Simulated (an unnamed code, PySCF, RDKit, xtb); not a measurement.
# Solving CH4S, step by step

Given the formula CH4S and nothing else, which arrangement of the atoms is the most stable in the gas at 600 K, and what are its properties?

The funnel: GFN2-xTB relaxations, single points with a density functional, relaxations at PBE-D3(BJ)/def2-SVP, harmonic vibrations, and a last energy at a higher level. All values are calculated.

4 further runs of the same task are left out: 4 set aside as unsound or not needed.

## (1) Candidates

A program enumerates the bonding patterns with one Lewis structure each (two rings at most, one unusual centre or charged pair), with their diastereomers. O–O, O–halogen and N–halogen bonds and N–N–N chains are not drawn. That gives 1 candidate.

```tsv
label	SMILES	spin
c441	CS	singlet
```

Candidates are built by distance geometry, with a force field where one applies, in up to four conformers (letters a to d). 6 starts with atoms placed at random are added, to find patterns that the rules miss.

## (2) Cheap relaxation of all starts

All 7 starts are relaxed the same way. One of them, c441a (enumerated, embedded by distance geometry and MMFF94), in full:

Contents of start.xyz:

```xyz
6
c441a
C     -0.532860     0.002629     0.786949
S     -0.093201     0.412597     2.500040
H     -0.022150    -0.903331     0.381180
H     -0.382361     0.835376     0.126046
H     -1.667248    -0.207489     0.782734
H     -0.846978     1.510269     2.637099
```

Launch:

```
$ xtb start.xyz --gfn 2 --opt
```

Standard output (excerpt; [...] marks lines left out):

```text
* xtb version 6.7.1
[...]
          :  # basis functions                  18          :
[...]
          :  # electrons                        14          :
[...]
          :  Hamiltonian                  GFN2-xTB          :
[...]
          :  net charge                          0          :
          :  unpaired electrons                  0          :
[...]
   *** convergence criteria satisfied after 10 iterations ***
[...]
   *** GEOMETRY OPTIMIZATION CONVERGED AFTER 5 ITERATIONS ***
[...]
   *** convergence criteria satisfied after 3 iterations ***
[...]
         ::                     SUMMARY                     ::
         :::::::::::::::::::::::::::::::::::::::::::::::::::::
         :: total energy              -7.411821995837 Eh    ::
         :: gradient norm              0.000549053764 Eh/a0 ::
         :: HOMO-LUMO gap              4.566921162924 eV    ::
         ::.................................................::
         :: SCC energy                -7.480831458777 Eh    ::
         :: -> isotropic ES            0.004623500461 Eh    ::
         :: -> anisotropic ES          0.001106459461 Eh    ::
         :: -> anisotropic XC          0.006012265317 Eh    ::
         :: -> dispersion             -0.001787701127 Eh    ::
         :: repulsion energy           0.069009462940 Eh    ::
         :: add. restraining           0.000000000000 Eh    ::
         :: total charge               0.000000000000 e     ::
         :::::::::::::::::::::::::::::::::::::::::::::::::::::
[...]
         7        2.0000           -0.3717064             -10.1146 (HOMO)
         8                         -0.2038752              -5.5477 (LUMO)
[...]
     #   Z          covCN         q      C6AA      α(0)
     1   6 C        3.744    -0.044    21.438     6.605
     2  16 S        1.892    -0.282   153.217    20.834
     3   1 H        0.925     0.061     2.192     2.315
     4   1 H        0.925     0.053     2.278     2.360
     5   1 H        0.925     0.053     2.279     2.361
     6   1 H        0.923     0.159     1.335     1.807
[...]
     #   Z sym  total        # sym  WBO       # sym  WBO       # sym  WBO
 ---------------------------------------------------------------------------
     1   6 C    3.977 --     2 S    1.016     5 H    0.986     4 H    0.986
                             3 H    0.984
     2  16 S    2.010 --     1 C    1.016     6 H    0.965
     3   1 H    0.996 --     1 C    0.984
     4   1 H    0.997 --     1 C    0.986
     5   1 H    0.997 --     1 C    0.986
     6   1 H    0.975 --     2 S    0.965
 ---------------------------------------------------------------------------
[...]
molecular dipole:
                 x           y           z       tot (Debye)
 q only:       -0.379       0.190      -0.450
   full:       -0.540       0.227      -0.710       2.340
molecular quadrupole (traceless):
[...]
          | TOTAL ENERGY               -7.411821995837 Eh   |
          | GRADIENT NORM               0.000549053764 Eh/α |
          | HOMO-LUMO GAP               4.566921162924 eV   |
           -------------------------------------------------
[...]
```

## (3) What the search left

7 of the 7 relaxations converged; 5 ended on a minimum already found. 2 distinct structures remain:

```tsv
label	start	SMILES after	spin	energy (kcal/mol)
c259	random and drawn	CS	singlet	0.0
c930	random	[CH2-][SH2+]	singlet	68.6
```

## (4) Single points on the low minima

A choice of the minima (the low ones first, few conformers of a pattern, up to a cap) and the lowest that fell apart get a single point at r2SCAN-D4/def2-SVP on the tight-binding geometry, and one at HF/STO-3G for comparison. The lowest singlets are also tried as triplets at the same geometry (label ending in t). The first, c259:

Contents of input.yaml:

```yaml
crystal:
  periodic: [false, false, false]
  atoms:
    - symbol: C
      position_ang: [0.078871, -0.097273, 0.799314]
    - symbol: S
      position_ang: [-1.140789, -0.494089, -0.494119]
    - symbol: H
      position_ang: [-0.263091, -0.614225, -1.488012]
    - symbol: H
      position_ang: [0.597424, 0.821508, 0.543991]
    - symbol: H
      position_ang: [0.777944, -0.920696, 0.907741]
    - symbol: H
      position_ang: [-0.482908, 0.036424, 1.717755]
basis:
  gaussian:
    orbitals: def2-SVP
hamiltonian:
  xc: {name: r2SCAN}
  dispersion: d4
scf:
  lower_state_search: "off"
```

Launch:

```
$ dft run input.yaml --threads 1 --pin off --max-ram 2610MiB --events-out events.jsonl --progress --plain --runs-dir runs
```

Standard output (excerpt; [...] marks lines left out):

```text
Warning: RAYON_NUM_THREADS=1 ignored (pool sized by the plan → 1); use --threads N
Functional definition: r2SCAN
  name "r2SCAN"
[...]
595 factors; their error is unknown
[...]
mean field -11931.79724698 eV, -438.4854611637 hartree, gradient 7.9e-7 eV, S^2 0.000000; 0 other end points of the search recorded, 0 dependent functions left out
reference -11931.79725371 eV, -438.4854614111 hartree; 13, 13 occupied and 39, 39 virtual orbitals, 595 factors
Total energy: -11931.81272633 eV, -438.4860300194 hartree
Checks for a lower state left out: stability, starts, cluster_reference, orbital_swaps, neighbouring_geometries, increment
```

It took 2.8 s on 1 thread of AMD EPYC (Zen 3), shared host.

Relative energies in kcal/mol, each column from its lowest structure that stays in one piece:

```tsv
label	SMILES	spin	GFN2-xTB	HF/STO-3G	r2SCAN-D4/def2-SVP
c259	CS	singlet	0.0	0.0	0.0
c930	[CH2-][SH2+]	singlet	68.6	132.4	67.7
c259t	CS	triplet	–	–	124.9
c930t	[CH2-][SH2+]	triplet	–	–	139.5
```

## (5) Third filter: density-functional geometries

3 candidates are relaxed at PBE-D3(BJ)/def2-SVP (chosen among the lowest in one piece, with other spins of them). The first, c259:

Edit input.yaml of step 4 so:

```diff
@@ -19,5 +19,7 @@
 hamiltonian:
-  xc: {name: r2SCAN}
-  dispersion: d4
+  xc: {name: PBE}
+  dispersion: d3bj
 scf:
   lower_state_search: "off"
+relax:
+  f_tol: 0.003
```

Launch:

```
$ dft run input.yaml --threads 1 --pin off --max-ram 2610MiB --events-out events.jsonl --progress --plain --runs-dir runs
```

Standard output (excerpt; [...] marks lines left out):

```text
Warning: RAYON_NUM_THREADS=1 ignored (pool sized by the plan → 1); use --threads N
[...]
Functional definition: PBE
  name "PBE"
[...]
595 factors; their error is unknown
[...]
mean field -11926.87744406 eV, -438.3046617412 hartree, gradient 4.3e-6 eV, S^2 0.000000; 0 other end points of the search recorded, 0 dependent functions left out
[...]
reference -11926.87746918 eV, -438.3046626645 hartree; 13, 13 occupied and 39, 39 virtual orbitals, 595 factors
relax step   1: F+E_penalty+E_count = -11926.95954855 eV  Δ(F+E_penalty+E_count) = +0.000e0 eV  max|allowed force component| = 7.953e-1 eV/Å  Δτ_max = 0.0000 Å  (13 SCF iters, accepted)
[...]
relax step   5: F+E_penalty+E_count = -11927.00450797 eV  Δ(F+E_penalty+E_count) = -5.091e-5 eV  max|allowed force component| = 1.085e-2 eV/Å  Δτ_max = 0.0019 Å  (12 SCF iters, accepted)
[...]
relax step   6: F+E_penalty+E_count = -11927.00451289 eV  Δ(F+E_penalty+E_count) = -4.914e-6 eV  max|allowed force component| = 1.609e-3 eV/Å  Δτ_max = 0.0003 Å  (11 SCF iters, accepted)
Total energy: -11927.00453795 eV, -438.3093323558 hartree
Atom 0 at     0.077223    -0.100331     0.786837 Å, force     0.000604    -0.000276    -0.001609 eV/Å
Atom 1 at    -1.159120    -0.498080    -0.498980 Å, force     0.001166     0.000158     0.000123 eV/Å
Atom 2 at    -0.277946    -0.623168    -1.530259 Å, force    -0.000974     0.000036     0.000638 eV/Å
Atom 3 at     0.617939     0.840562     0.566201 Å, force    -0.000057    -0.000020     0.000413 eV/Å
Atom 4 at     0.800792    -0.925171     0.936573 Å, force    -0.000047     0.000165     0.000398 eV/Å
Atom 5 at    -0.491437     0.037837     1.726298 Å, force    -0.000692    -0.000062     0.000037 eV/Å
Dipole moment:     0.299513     0.045028     0.066810 e Å
Checks for a lower state left out: stability, starts, cluster_reference, orbital_swaps, neighbouring_geometries, increment
```

It took 13 s on 1 thread of AMD EPYC (Zen 3), shared host.

Energy change by step (eV): 0.0000, -0.0403, -0.0449, -0.0449, -0.0450, -0.0450.

After the run. Bond lengths: C1–S2 1.828 Å, S2–H3 1.362 Å, C1–H4 1.107 Å, C1–H5 1.107 Å, C1–H6 1.107 Å. Angles: C1–S2–H3 96.6°, S2–C1–H4 112.0°, S2–C1–H5 112.0°, S2–C1–H6 106.1°, H4–C1–H5 109.9°, H4–C1–H6 108.3°, H5–C1–H6 108.3°.

## (6) After refinement

```tsv
label	spin	r2SCAN-D4/def2-SVP (kcal/mol)	PBE-D3(BJ)/def2-SVP, relaxed (kcal/mol)	time	note
c259	singlet	0.0	0.0	13 s	
c930	singlet	67.7	63.8	28 s	
c259t	triplet	124.9	85.6	54 s	fell apart (C[S].[H])
```

c259: Bond lengths: C1–S2 1.828 Å, S2–H3 1.362 Å, C1–H4 1.107 Å, C1–H5 1.107 Å, C1–H6 1.107 Å. Angles: C1–S2–H3 96.6°, S2–C1–H4 112.0°, S2–C1–H5 112.0°, S2–C1–H6 106.1°, H4–C1–H5 109.9°, H4–C1–H6 108.3°, H5–C1–H6 108.3°.

c930: Bond lengths: C1–S2 1.663 Å, C1–H3 1.099 Å, C1–H4 1.099 Å, S2–H5 1.457 Å, S2–H6 1.386 Å. Angles: C1–S2–H5 118.9°, C1–S2–H6 107.3°, S2–C1–H3 111.2°, S2–C1–H4 121.3°, H5–S2–H6 87.6°, H3–C1–H4 119.2°.

c259t: Bond lengths: C1–S2 1.793 Å, C1–H4 1.112 Å, C1–H5 1.112 Å, C1–H6 1.107 Å. Angles: S2–C1–H4 108.6°, S2–C1–H5 108.6°, S2–C1–H6 113.0°, H4–C1–H5 105.4°, H4–C1–H6 110.4°, H5–C1–H6 110.4°. A long bond or contact: S2–H3 2.312 Å.

## (7) Harmonic analysis of the finalists

The lowest few in one piece go on as finalists (c259t drops out). Harmonic vibrations at PBE-D3(BJ)/def2-SVP test each finalist and give the zero-point energy and the thermal terms. The first, c259:

Contents of input.yaml:

```yaml
crystal:
  periodic: [false, false, false]
  atoms:
    - {symbol: C, position_ang: [0.077223, -0.100331, 0.786837]}
    - {symbol: S, position_ang: [-1.159120, -0.498080, -0.498980]}
    - {symbol: H, position_ang: [-0.277946, -0.623168, -1.530259]}
    - {symbol: H, position_ang: [0.617939, 0.840562, 0.566201]}
    - {symbol: H, position_ang: [0.800792, -0.925171, 0.936573]}
    - {symbol: H, position_ang: [-0.491437, 0.037837, 1.726298]}
basis:
  gaussian: {orbitals: def2-SVP}
total_charge: 0
hamiltonian: {xc: pbe, dispersion: d3bj}
scf: {lower_state_search: "off"}
phonons: {}
```

Launch:

```
$ dft run input.yaml --threads 1 --pin off --max-ram 2610MiB --events-out events.jsonl --progress --plain --runs-dir runs
```

Standard output (excerpt; [...] marks lines left out):

```text
Warning: RAYON_NUM_THREADS=1 ignored (pool sized by the plan → 1); use --threads N
[... 2 set-up lines as earlier in the session ...]
[...]
595 factors; their error is unknown
[...]
mean field -11926.92291008 eV, -438.3063325868 hartree, gradient 5.2e-6 eV, S^2 0.000000; 0 other end points of the search recorded, 0 dependent functions left out
[...]
reference -11926.92293515 eV, -438.3063335082 hartree; 13, 13 occupied and 39, 39 virtual orbitals, 595 factors
[...]
595 factors; their error is unknown
[...]
mean field -11926.92277352 eV, -438.3063275684 hartree, gradient 1.5e-6 eV, S^2 0.000000; 0 other end points of the search recorded, 0 dependent functions left out
[...]
reference -11926.92279861 eV, -438.3063284902 hartree; 13, 13 occupied and 39, 39 virtual orbitals, 595 factors
[...]
595 factors; their error is unknown
[...]
reference -11926.92285222 eV, -438.3063304603 hartree; 13, 13 occupied and 39, 39 virtual orbitals, 595 factors
Total energy: -11927.00453782 eV, -438.3093323510 hartree
Atom 0 at     0.077223    -0.100331     0.786837 Å, force     0.000603    -0.000311    -0.001616 eV/Å
Atom 1 at    -1.159120    -0.498080    -0.498980 Å, force     0.001179     0.000159     0.000110 eV/Å
Atom 2 at    -0.277946    -0.623168    -1.530259 Å, force    -0.000986     0.000037     0.000651 eV/Å
Atom 3 at     0.617939     0.840562     0.566201 Å, force    -0.000046     0.000001     0.000408 eV/Å
Atom 4 at     0.800792    -0.925171     0.936573 Å, force    -0.000053     0.000174     0.000398 eV/Å
Atom 5 at    -0.491437     0.037837     1.726298 Å, force    -0.000697    -0.000060     0.000049 eV/Å
Dipole moment:     0.299513     0.045028     0.066811 e Å
Vibrations: 252.96 696.37 778.32 931.25 1056.59 1290.30 1398.28 1411.96 2611.28 2981.02 3082.15 3095.70 cm⁻¹, zero-point energy 1.214188 eV
Checks for a lower state left out: stability, starts, cluster_reference, orbital_swaps, neighbouring_geometries, increment
```

Wall time 58 s (1 thread of AMD EPYC (Zen 3), shared host).

## (8) Zero-point energy and free-energy terms

At 600 K and 1 atm, ideal gas, rigid rotor and harmonic oscillator:

```tsv
label	SMILES	spin	point group	lowest mode (cm⁻¹)	zero-point (kcal/mol)	G − E (kcal/mol)
c259	CS	singlet	Cs	253	28.0	-7.2
c930	[CH2-][SH2+]	singlet	C1	317	25.3	-10.6
```

Chiral structures get −RT ln 2 for their mirror image.

## (9) Last filter: a higher level

Single points at CCSD(T)/def2-TZVPP on the refined geometries decide the order.

c259, CCSD(T)/def2-TZVPP:

Edit input.yaml of step 7 so:

```diff
@@ -10,6 +10,6 @@
 basis:
-  gaussian: {orbitals: def2-SVP}
-total_charge: 0
-hamiltonian: {xc: pbe, dispersion: d3bj}
-scf: {lower_state_search: "off"}
-phonons: {}
+  gaussian:
+    orbitals: def2-TZVPP
+correlation:
+  method: ccsd_t
+  frozen_orbitals: {C: 1, S: 5, H: 0}
```

Launch:

```
$ dft run input.yaml --threads 1 --pin off --max-ram 2610MiB --events-out events.jsonl --progress --plain --runs-dir runs
```

Standard output (excerpt; [...] marks lines left out):

```text
Warning: RAYON_NUM_THREADS=1 ignored (pool sized by the plan → 1); use --threads N
Functional definition: HF
  name "HF"
[...]
728 factors; integrals over basis functions are off by at most 1.1e-3 eV
[...]
mean field -11911.79078763 eV, -437.7502373435 hartree, gradient 7.6e-6 eV, S^2 0.000000; 0 other end points of the search recorded, 0 dependent functions left out
6 core orbitals not correlated: weight in the atoms' cores, before any rotation towards them, 1.000 or more for the frozen orbitals, at most 0.000 for the correlated occupied ones
reference -11911.79078763 eV, -437.7502373435 hartree; 7, 7 occupied and 116, 116 virtual orbitals, 728 factors
second order -9.90294874 eV of doubles, -0.00000000 eV of singles
cycle   1  -10.52098271 eV  change   -6.2e-1 eV  update   6.4e-2
[...]
cycle   8  -10.83532910 eV  change   -4.0e-6 eV  update   1.5e-5
perturbative correction -0.43103555 eV, -0.0158402641 hartree
Total energy: -11923.05715227 eV, -438.1642686076 hartree
```

Wall time 20 s (1 thread of AMD EPYC (Zen 3), shared host); peak memory 0.6 GiB.

## (10) c930 at CCSD(T)/def2-TZVPP

Contents of input.yaml:

```yaml
crystal:
  periodic: [false, false, false]
  atoms:
    - {symbol: C, position_ang: [-0.679395, 0.368716, 0.625995]}
    - {symbol: S, position_ang: [-0.747005, 0.568436, -1.023519]}
    - {symbol: H, position_ang: [-1.442885, -0.341610, 0.972179]}
    - {symbol: H, position_ang: [0.271942, 0.441391, 1.171520]}
    - {symbol: H, position_ang: [0.289709, -0.035833, -1.849961]}
    - {symbol: H, position_ang: [-0.180445, 1.799108, -1.314205]}
basis:
  gaussian: {orbitals: def2-TZVPP}
correlation: {method: ccsd_t, frozen_orbitals: {C: 1, S: 5, H: 0}}
```

Launch:

```
$ dft run input.yaml --threads 1 --pin off --max-ram 2610MiB --events-out events.jsonl --progress --plain --runs-dir runs
```

Standard output (excerpt; [...] marks lines left out):

```text
Warning: RAYON_NUM_THREADS=1 ignored (pool sized by the plan → 1); use --threads N
[... 2 set-up lines as earlier in the session ...]
[...]
731 factors; integrals over basis functions are off by at most 8.4e-4 eV
[...]
mean field -11908.59086619 eV, -437.6326423998 hartree, gradient 8.4e-6 eV, S^2 0.000000; 0 other end points of the search recorded, 0 dependent functions left out
6 core orbitals not correlated: weight in the atoms' cores, before any rotation towards them, 1.000 or more for the frozen orbitals, at most 0.000 for the correlated occupied ones
reference -11908.59086619 eV, -437.6326423998 hartree; 7, 7 occupied and 116, 116 virtual orbitals, 731 factors
second order -10.23744312 eV of doubles, -0.00000000 eV of singles
cycle   1  -10.73427975 eV  change   -5.0e-1 eV  update   7.5e-2
[...]
cycle  10  -11.08594586 eV  change    6.4e-6 eV  update   1.1e-5
perturbative correction -0.49952516 eV, -0.0183572110 hartree
Total energy: -11920.17633721 eV, -438.0584006068 hartree
```

It took 21 s on 1 thread of AMD EPYC (Zen 3), shared host; peak memory 0.6 GiB.

## (11) Free energies and the winner

Energies in kcal/mol from c259; G adds the thermal terms to the CCSD(T)/def2-TZVPP energy. The columns left of the relaxed level are at the tight-binding geometries.

```tsv
label	SMILES	spin	GFN2-xTB	HF/STO-3G	r2SCAN-D4/def2-SVP	PBE-D3(BJ)/def2-SVP	HF/def2-TZVPP	MP2/def2-TZVPP	CCSD(T)/def2-TZVPP	G	share at equilibrium	T1
c259	CS	singlet	0.0	0.0	0.0	0.0	0.0	0.0	0.0	0.0	100.0 %	0.009
c930	[CH2-][SH2+]	singlet	68.6	132.4	67.7	63.8	73.8	66.1	66.4	63.0	< 0.1 %	0.014
```

Lowest found: c259, `CS`, a singlet of point group Cs. Bond lengths: C1–S2 1.828 Å, S2–H3 1.362 Å, C1–H4 1.107 Å, C1–H5 1.107 Å, C1–H6 1.107 Å. Angles: C1–S2–H3 96.6°, S2–C1–H4 112.0°, S2–C1–H5 112.0°, S2–C1–H6 106.1°, H4–C1–H5 109.9°, H4–C1–H6 108.3°, H5–C1–H6 108.3°.

```xyz
6

C     0.0772   -0.1003    0.7868
S    -1.1591   -0.4981   -0.4990
H    -0.2779   -0.6232   -1.5303
H     0.6179    0.8406    0.5662
H     0.8008   -0.9252    0.9366
H    -0.4914    0.0378    1.7263
```

## (12) Density, orbitals and dipole (PBE0/def2-TZVPD)

Contents of input.yaml:

```yaml
crystal:
  periodic: [false, false, false]
  atoms:
    - {symbol: C, position_ang: [0.077223, -0.100331, 0.786837]}
    - {symbol: S, position_ang: [-1.159120, -0.498080, -0.498980]}
    - {symbol: H, position_ang: [-0.277946, -0.623168, -1.530259]}
    - {symbol: H, position_ang: [0.617939, 0.840562, 0.566201]}
    - {symbol: H, position_ang: [0.800792, -0.925171, 0.936573]}
    - {symbol: H, position_ang: [-0.491437, 0.037837, 1.726298]}
basis:
  gaussian: {orbitals: def2-TZVPD}
hamiltonian: {xc: pbe0}
output: {forces: true, orbitals: {seedname: orbitals}}
```

Launch:

```
$ dft run input.yaml --threads 1 --pin off --max-ram 2610MiB --events-out events.jsonl --progress --plain --runs-dir runs
```

Standard output (excerpt; [...] marks lines left out):

```text
Warning: RAYON_NUM_THREADS=1 ignored (pool sized by the plan → 1); use --threads N
Functional definition: PBE0
  name "PBE0"
[...]
693 factors; their error is unknown
[...]
mean field -11933.17363140 eV, -438.5360423582 hartree, gradient 2.5e-5 eV, S^2 0.000000; 0 other end points of the search recorded, 0 dependent functions left out
[...]
reference -11933.17366860 eV, -438.5360437254 hartree; 13, 13 occupied and 106, 106 virtual orbitals, 693 factors
Total energy: -11933.17366860 eV, -438.5360437254 hartree
Atom 0 at     0.077223    -0.100331     0.786837 Å, force     0.125505     0.064274     0.244631 eV/Å
Atom 1 at    -1.159120    -0.498080    -0.498980 Å, force     0.704598     0.057907    -0.071834 eV/Å
Atom 2 at    -0.277946    -0.623168    -1.530259 Å, force    -0.350143     0.041259     0.369516 eV/Å
Atom 3 at     0.617939     0.840562     0.566201 Å, force    -0.324609    -0.498453     0.058532 eV/Å
Atom 4 at     0.800792    -0.925171     0.936573 Å, force    -0.418288     0.406289    -0.131216 eV/Å
Atom 5 at    -0.491437     0.037837     1.726298 Å, force     0.262936    -0.071277    -0.469629 eV/Å
Dipole moment:     0.300284     0.053352     0.106112 e Å
```

It took 6 s on 1 thread of AMD EPYC (Zen 3), shared host.

(Continued in part 2 of 2.)
